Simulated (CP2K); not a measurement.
# SiH4 (silane) at PBE/TZV2P-MOLOPT-PBE-GTH (core potential)

Aim: the energy change on altering one bond length of SiH4 (silane) at PBE/TZV2P-MOLOPT-PBE-GTH (core potential), from 2 runs. 

Program for the calculation: CP2K 2026.2.

1 further run of the same task is left out (set aside as unsound or not needed).

**What is known from experiment.**

All values here are for the gas-phase molecule and come from reference works, so they suit general comparison rather than fine tests. The Si–H bond length is given as 1.480 ± 0.005 Å [3], with 1.479 Å [1] and 1.481 Å [2] beside it.

The vibrational fundamentals include the symmetric stretch ν₁ (a₁) at 2187.0 cm⁻¹, the antisymmetric stretch ν₃ (t₂) at 2190.6 cm⁻¹ and the bend ν₄ (t₂) at 914.2 cm⁻¹ [7]. Anharmonicity puts the observed stretches roughly 80 cm⁻¹ below harmonic frequencies, far more than the gap between the two.

The standard enthalpy of formation of the gas is 34.3 kJ/mol [4]; another compilation gives 8.2 kcal/mol at 298.15 K [6], which is the same value within rounding. Relative to a static reaction energy from solid silicon and H₂, zero-point motion raises the enthalpy by about 20 kJ/mol, and thermal terms at room temperature lower it by about 10 kJ/mol.

The first ionisation energy is 11.00 ± 0.02 eV [10]. This corresponds to the adiabatic threshold; vertical ionisation lies more than 1 eV higher, because the cation distorts strongly from the tetrahedral shape.

For the Si 2p core level, Rydberg series limits in soft X-ray absorption lie at 107.2 eV (2p₃/₂) and 107.8 eV (2p₁/₂) [9]. The difference of 0.6 eV is the spin-orbit splitting. Photoelectron spectroscopy gives a Si 2p binding energy of 107.1 eV [12], slightly below both limits.

Gas-kinetic measurements give Arrhenius activation energies for hydrogen abstraction. For attack by CF₃ they are 4.9 kcal/mol with SiH₄ and 6.0 kcal/mol with SiD₄; for CH₃ they are 6.9 and 8.2 kcal/mol [8]. Deuteration thus raises the activation energy by 1.1 and 1.3 kcal/mol, in the direction expected from the lower zero-point energy of the Si–D bond. These are fitted rate parameters, not classical barrier heights.

The remaining values are less secure. The bend ν₂ (e) is listed at 974.6 cm⁻¹ [7], a little above the usual value of about 970 cm⁻¹. Stretching frequencies of 2180 cm⁻¹ (symmetric) and 2183 cm⁻¹ (antisymmetric) [1] are old and several cm⁻¹ too low. A formation enthalpy of 30.54 kJ/mol [5] is likewise an older figure, below the now usual 34 kJ/mol. The average dipole polarizability of 5.44 × 10⁻²⁴ cm³ [11] is unusually high, the usual value being about 4.8 × 10⁻²⁴ cm³.

Sources

[1] a printed reference work, on XH stretching frequencies of simple hydrides
[2] a printed reference work, on equilibrium geometries of small hydride molecules
[3] a printed reference work, on bond lengths and angles of inorganic molecules
[4] a printed reference work, on standard thermodynamic data of inorganic substances
[5] a printed reference work, on standard thermochemical data of inorganic and organic substances
[6] a printed reference work, on standard thermochemical properties of inorganic compounds
[7] a printed reference work, on vibrational frequencies of small polyatomic molecules
[8] a printed reference work, on gas-phase hydrogen abstraction by radicals from silanes
[9] a printed reference work, on synchrotron absorption and photoionization spectroscopy of molecules
[10] a printed reference work, on ionisation energies of gas-phase atoms and small molecules
[11] a printed reference work, on average electric dipole polarizabilities of molecules
[12] a printed reference work, on core-level binding energies from photoelectron spectroscopy

This is context; the session makes no direct comparison.

**1. The structure to begin with**

SiH4 has 5 atoms, charge 0, and is taken as a singlet. SMILES: `[SiH4]`. Geometry: relaxed at PBE0-D4/def2-TZVP.

Bond lengths: Si1–H2 1.485 Å, Si1–H3 1.485 Å, Si1–H4 1.485 Å, Si1–H5 1.485 Å. Angles: H2–Si1–H3 109.5°, H2–Si1–H4 109.5°, H2–Si1–H5 109.5°, H3–Si1–H4 109.5°, H3–Si1–H5 109.5°, H4–Si1–H5 109.5°.

**2. A single-point energy at PBE/TZV2P-MOLOPT-PBE-GTH (core potential)**

File job.inp:

```
&FORCE_EVAL
   METHOD QS
   &DFT
      BASIS_SET_FILE_NAME BASIS_MOLOPT_UZH
      POTENTIAL_FILE_NAME POTENTIAL_UZH
      ! Quickstep
      &QS
         METHOD GPW
         EPS_DEFAULT 1.0E-10
      &END QS
      &MGRID
         CUTOFF 400
         REL_CUTOFF 50
         NGRIDS 4
      &END MGRID
      &POISSON
         PERIODIC NONE
         POISSON_SOLVER MULTIPOLE
      &END POISSON
      &SCF
         SCF_GUESS ATOMIC
         EPS_SCF 1.0E-06
         MAX_SCF 50
         &OT
            MINIMIZER DIIS
            PRECONDITIONER FULL_ALL
         &END OT
         &OUTER_SCF
            EPS_SCF 1.0E-06
            MAX_SCF 10
         &END OUTER_SCF
      &END SCF
      &XC
         &XC_FUNCTIONAL PBE
         &END XC_FUNCTIONAL
      &END XC
      ! extra output
      &PRINT
         &MOMENTS
            PERIODIC F
            REFERENCE COM
            MAX_MOMENT 1
         &END MOMENTS
         &MO_CUBES
            NLUMO 1
            NHOMO -1
            WRITE_CUBE F
         &END MO_CUBES
         &HIRSHFELD OFF
         &END HIRSHFELD
      &END PRINT
   &END DFT
   ! atoms, cell and kinds
   &SUBSYS
      &CELL
         ABC 9.3 9.1 9.2
         PERIODIC NONE
      &END CELL
      &COORD
         Si     4.831700     4.228250     4.795750
         H      5.799300     3.539850     5.686750
         H      3.500700     4.273150     5.451850
         H      4.726600     3.487950     3.513250
         H      5.300200     5.612050     4.531650
      &END COORD
      &KIND Si
         BASIS_SET TZV2P-MOLOPT-PBE-GTH-q4
         POTENTIAL GTH-PBE-q4
      &END KIND
      &KIND H
         BASIS_SET TZV2P-MOLOPT-PBE-GTH-q1
         POTENTIAL GTH-PBE-q1
      &END KIND
   &END SUBSYS
&END FORCE_EVAL

&GLOBAL
   PROJECT job
   RUN_TYPE ENERGY
   PRINT_LEVEL MEDIUM
&END GLOBAL
```

Run with:

```sh
$ OMP_NUM_THREADS=1 cp2k.psmp job.inp > job.out
```

The log of the run:

```text
CP2K| version string:                                       CP2K version 2026.2
[...]
 GLOBAL| Method name                                                        CP2K
[...]
 GLOBAL| Run type                                                         ENERGY
[...]
 DFT| Spin restricted Kohn-Sham (RKS) calculation                            RKS
 DFT| Multiplicity                                                             1
[...]
 DFT| Charge                                                                   0
[...]
 FUNCTIONAL| PBE:
 QS| Method:                                                                 GPW
[...]
 QS| Density cutoff [a.u.]:                                                200.0
[...]
 QS| Relative density cutoff [a.u.]:                                        25.0
[...]
                             - Atoms:                                          5
[...]
                             - Spherical basis functions:                     85
[...]
 Number of electrons:                                                          8
[...]
     1 OT DIIS     0.15E+00    1.1     0.18532749        -5.4981738369 -5.50E+00
[...]
    19 OT DIIS     0.15E+00    1.1     0.00000055        -6.2683987838 -3.18E-11
  *** SCF run converged in    19 steps ***
[...]
  Overlap energy of the core charge distribution:               0.00000003741155
  Self energy of the core charge distribution:                -15.88360977586222
  Core Hamiltonian energy:                                      4.10786796161972
  Hartree energy:                                               8.08271605008583
  Exchange-correlation energy:                                 -2.57537305708871
  Total energy:                                                -6.26839878383384
[...]
                     Mulliken Population Analysis
 #  Atom  Element  Kind  Atomic population                           Net charge
       1     Si       1          3.674054                              0.325946
       2     H        2          1.081773                             -0.081773
       3     H        2          1.081404                             -0.081404
       4     H        2          1.081460                             -0.081460
       5     H        2          1.081309                             -0.081309
 # Total charge                              8.000000                 -0.000000
[...]
  Dipole moment [Debye]
    X= -0.1778033E-02 Y=  0.2607172E-02 Z= -0.1995578E-02  Total=      0.0037338
[...]
 WARNING : did not converge in ot_eigensolver
 number of iterations          299  exceeded maximum
 current gradient / target gradient   7.3707358747628708E-005  /    1.0000000000000001E-005
[...]
 HOMO - LUMO gap [eV] :    8.864277
 ENERGY| Total FORCE_EVAL ( QS ) energy [hartree]             -6.268398783833837
[...]
```

Wall time 24 s (1 thread of Arm Neoverse V1, shared host); peak memory 0.72 GiB.

**3. The distorted shape, same level**

File mol.inp:

```
&FORCE_EVAL
  METHOD QS
  &DFT
    BASIS_SET_FILE_NAME BASIS_MOLOPT_UZH
    POTENTIAL_FILE_NAME POTENTIAL_UZH
    &QS
      METHOD GPW
      EPS_DEFAULT 1.0E-10
    &END QS
    &MGRID
      CUTOFF 400
      REL_CUTOFF 50
      NGRIDS 4
    &END MGRID
    &POISSON
      PERIODIC NONE
      POISSON_SOLVER MULTIPOLE
    &END POISSON
    &SCF
      SCF_GUESS ATOMIC
      EPS_SCF 1.0E-06
      MAX_SCF 50
      &OT
        MINIMIZER CG
        PRECONDITIONER FULL_ALL
      &END OT
      &OUTER_SCF
        EPS_SCF 1.0E-06
        MAX_SCF 10
      &END OUTER_SCF
    &END SCF
    &XC
      &XC_FUNCTIONAL PBE
      &END XC_FUNCTIONAL
    &END XC
    &PRINT
      &MOMENTS
        PERIODIC F
        REFERENCE COM
        MAX_MOMENT 1
      &END MOMENTS
      &MO_CUBES
        NLUMO 5
        NHOMO -1
        WRITE_CUBE F
      &END MO_CUBES
      &HIRSHFELD OFF
      &END HIRSHFELD
    &END PRINT
  &END DFT
  &SUBSYS
    &CELL
      ABC 9.3 10.2 9.2
      PERIODIC NONE
    &END CELL
    &COORD
      UNIT bohr
      Si    -0.7082429    -2.0919249     0.3990572
      H      1.1202561    -3.3928124     2.0828032
      H     -3.2234684    -2.0070762     1.6389066
      H     -0.9068531    -3.4908892    -2.0245165
      H      0.8853367     2.6150030    -0.4992656
    &END COORD
    &TOPOLOGY
      &CENTER_COORDINATES
      &END CENTER_COORDINATES
    &END TOPOLOGY
    &KIND Si
      BASIS_SET TZV2P-MOLOPT-PBE-GTH-q4
      POTENTIAL GTH-PBE-q4
    &END KIND
    &KIND H
      BASIS_SET TZV2P-MOLOPT-PBE-GTH-q1
      POTENTIAL GTH-PBE-q1
    &END KIND
  &END SUBSYS
&END FORCE_EVAL

&GLOBAL
  PROJECT_NAME mol
  RUN_TYPE ENERGY
  PRINT_LEVEL MEDIUM
&END GLOBAL
```

Run with:

```sh
$ OMP_NUM_THREADS=1 cp2k.psmp -i mol.inp -o mol.out
```

The log of the run:

```text
CP2K| version string:                                       CP2K version 2026.2
[...]
 GLOBAL| Method name                                                        CP2K
[...]
 GLOBAL| Run type                                                         ENERGY
[...]
 DFT| Spin restricted Kohn-Sham (RKS) calculation                            RKS
 DFT| Multiplicity                                                             1
[...]
 DFT| Charge                                                                   0
[...]
 FUNCTIONAL| PBE:
 QS| Method:                                                                 GPW
[...]
 QS| Density cutoff [a.u.]:                                                200.0
[...]
 QS| Relative density cutoff [a.u.]:                                        25.0
[...]
                             - Atoms:                                          5
[...]
                             - Spherical basis functions:                     85
[...]
 Number of electrons:                                                          8
[...]
     1 OT CG       0.15E+00    1.2     0.18395549        -5.5461149670 -5.55E+00
[...]
    20 OT CG       0.87E-01    1.1     0.00000075        -6.1553462756 -3.03E-11
  *** SCF run converged in    20 steps ***
[...]
  Overlap energy of the core charge distribution:               0.00000002806743
  Self energy of the core charge distribution:                -15.88360977586222
  Core Hamiltonian energy:                                      3.86230702286198
  Hartree energy:                                               8.30205559291718
  Exchange-correlation energy:                                 -2.43609914355196
  Total energy:                                                -6.15534627556759
[...]
                     Mulliken Population Analysis
 #  Atom  Element  Kind  Atomic population                           Net charge
       1     Si       1          3.709457                              0.290543
       2     H        2          1.056500                             -0.056500
       3     H        2          1.055722                             -0.055722
       4     H        2          1.056317                             -0.056317
       5     H        2          1.122004                             -0.122004
 # Total charge                              8.000000                 -0.000000
[...]
  Dipole moment [Debye]
    X= -0.5022777E+00 Y= -0.1458853E+01 Z=  0.2809032E+00  Total=      1.5682605
[...]
 HOMO - LUMO gap [eV] :    2.805805
 ENERGY| Total FORCE_EVAL ( QS ) energy [hartree]             -6.155346275567593
[...]
```

Wall time 40 s (1 thread of Arm Neoverse V1, shared host); peak memory 0.75 GiB.

**4. Outcome**

Level: PBE/TZV2P-MOLOPT-PBE-GTH (core potential).

| quantity | value |
| --- | --- |
| first shape: total energy | -6.26840 Eh |
| first shape: dipole moment | 0.00 D |
| first shape: HOMO energy | -8.50 eV |
| first shape: LUMO energy | 0.37 eV |
| first shape: HOMO–LUMO gap | 8.86 eV |
| distorted shape: total energy | -6.15535 Eh |
| distorted shape: dipole moment | 1.57 D |
| distorted shape: HOMO energy | -6.38 eV |
| distorted shape: LUMO energy | -3.57 eV |
| distorted shape: HOMO–LUMO gap | 2.81 eV |
| energy change with the Si1–H5 bond stretched from 1.485 to 2.672 Å | 3.076 eV |

What this shows: One bond (distorted shape) is far stretched, which a spin-restricted single reference describes badly; a broken-symmetry solution may lie lower. With the Si1–H5 bond stretched from 1.485 to 2.672 Å the energy rises by 3.08 eV (297 kJ/mol). The first shape isn't relaxed at this level, so the change isn't measured from a minimum. A restricted reference can't describe the breaking bond well at this length.
